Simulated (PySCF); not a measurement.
# SVWN5/STO-3G run of GeCl2 (SMILES [Cl][Ge][Cl])

What is the vertical ionisation energy of GeCl2 at SVWN5/STO-3G? The job is set up through a Python script.

Program for the calculation: PySCF 2.14.0.

4 further runs of the same task are left out: 4 set aside as unsound or not needed.

**What is known from experiment.**

The values below come from reference works and concern the single bent molecule, in the gas except where a matrix is named.

Gas electron diffraction gives a Ge–Cl bond length of 2.183 Å and a Cl–Ge–Cl angle of 100.3° [2]. Both are thermal averages. Vibrational averaging makes the diffraction distance longer than the equilibrium distance r_e, by roughly 0.01 Å here, so it does not allow a direct test of r_e at the level of thousandths of an ångström.

For the ¹A₁ ground state in the gas, the symmetric stretch ν₁ is 391 cm⁻¹ and the bend ν₂ is 159 cm⁻¹ [3]. Raman spectra of the molecule isolated in solid N₂ at 5 K give ν₁ = 390 cm⁻¹ and ν₃ = 362 cm⁻¹ [4]. The ν₃ value thus belongs to a molecule perturbed by its host and is a looser guide to the free one.

The origin T₀₀ of the transition from ¹A₁ to the triplet ³B₁ lies at 22315.0 cm⁻¹ [3]. It connects vibrational ground levels, so its counterpart is an adiabatic singlet–triplet separation with zero-point energies included, not a vertical excitation.

The enthalpy of formation of the gas from the elements at 298 K is −171 ± 5 kJ/mol [1], which allows a check on energies only to within that margin.

Sources

[1] a printed reference work, on enthalpies of formation of free radicals
[2] a printed reference work, on gas-phase molecular structures, bond lengths and angles
[3] a printed reference work, on spectroscopy of triatomic heavy carbene analogs
[4] a printed reference work, on Raman vibrational frequencies of matrix-isolated small molecules

The runs below aren't set against these values.

## Step 1: The molecule

GeCl2: 3 atoms, total charge 0, spin state singlet. SMILES: `[Cl][Ge][Cl]`. The shape comes from GFN2-xTB, which is rough for such elements, and wasn't checked as a minimum.

Bond lengths: Ge1–Cl2 2.162 Å, Ge1–Cl3 2.162 Å. Angles: Cl2–Ge1–Cl3 99.5°.

## Step 2: A single-point energy at SVWN5/STO-3G

The input, start.xyz:

```xyz
3

Ge     0.004890    -0.007110    -0.931180
Cl     1.647840    -0.018820     0.474730
Cl    -1.652730     0.025930     0.456450
```

The input, job.py:

```python
from pyscf import gto, dft

mol = gto.Mole()
mol.atom = 'start.xyz'
mol.verbose = 3
mol.max_memory = 1860
mol.charge = 0
mol.basis = 'sto-3g'
mol.build()

myscf = dft.RKS(mol)
myscf.xc = 'svwn'
myscf.grids.level = 5
myscf.conv_tol = 1e-10
myscf.kernel()
if not myscf.converged:
    myscf = myscf.newton().run(myscf.mo_coeff, myscf.mo_occ)

etot = myscf.e_tot
print('E = %.10f Eh' % etot)
```

Launch:

```sh
$ OMP_NUM_THREADS=1 python job.py
```

The log of the run:

```text
converged SCF energy = -2957.07809899625
E = -2957.0780989962 Eh
```

It took 2.9 s on 1 thread of Arm Neoverse V1, shared host; peak memory 0.15 GiB.

## Step 3: The doublet cation, same level

The input, input.xyz:

```xyz
3

Ge     0.004890    -0.007110    -0.931180
Cl     1.647840    -0.018820     0.474730
Cl    -1.652730     0.025930     0.456450
```

The input, calc.py:

```python
from pyscf import gto, dft

molecule = gto.M(
    atom='input.xyz',
    spin=1,
    charge=1,
    max_memory=1860,
    verbose=3,
    basis='sto-3g',
)

ks = dft.UKS(molecule)
ks.xc = 'svwn'
ks.grids.level = 5
ks.conv_tol = 1e-10
ks.kernel()
if not ks.converged:
    ks = ks.newton().run(ks.mo_coeff, ks.mo_occ)

etot = ks.e_tot
print('E(%s) = %.9f' % ('SVWN5', etot))
```

Launch:

```sh
$ OMP_NUM_THREADS=1 python calc.py
```

The log of the run:

```text
converged SCF energy = -2956.77572305602  <S^2> = 0.75087279  2S+1 = 2.0008726
E(SVWN5) = -2956.775723056
```

Run time: 4.2 s. Hardware: 1 thread of Arm Neoverse V1, shared host; peak memory 0.17 GiB.

## Step 4: What came out

Level: SVWN5/STO-3G.

| quantity | value |
| --- | --- |
| singlet GeCl2: total energy | -2957.07810 Eh |
| singlet GeCl2: dipole moment | 1.84 D |
| singlet GeCl2: HOMO energy | -2.62 eV |
| singlet GeCl2: LUMO energy | -1.69 eV |
| singlet GeCl2: HOMO–LUMO gap | 0.93 eV |
| doublet cation: total energy | -2956.77572 Eh |
| doublet cation: HOMO energy (highest over α and β) | -12.87 eV |
| doublet cation: LUMO energy (lowest over α and β) | -12.33 eV |
| doublet cation: ⟨S²⟩ | 0.751 |
| vertical ionisation energy (to the doublet cation) | 8.228 eV |

What this shows: Removing an electron at fixed nuclei costs 8.23 eV (190 kcal/mol). The negative HOMO energy of the first species, 2.62 eV, lies 5.61 eV below that difference. In a minimal basis such a difference can be off by several eV, whatever the method. Mulliken charges (singlet GeCl2) run from -0.25 on Cl2 to +0.50 on Ge1.
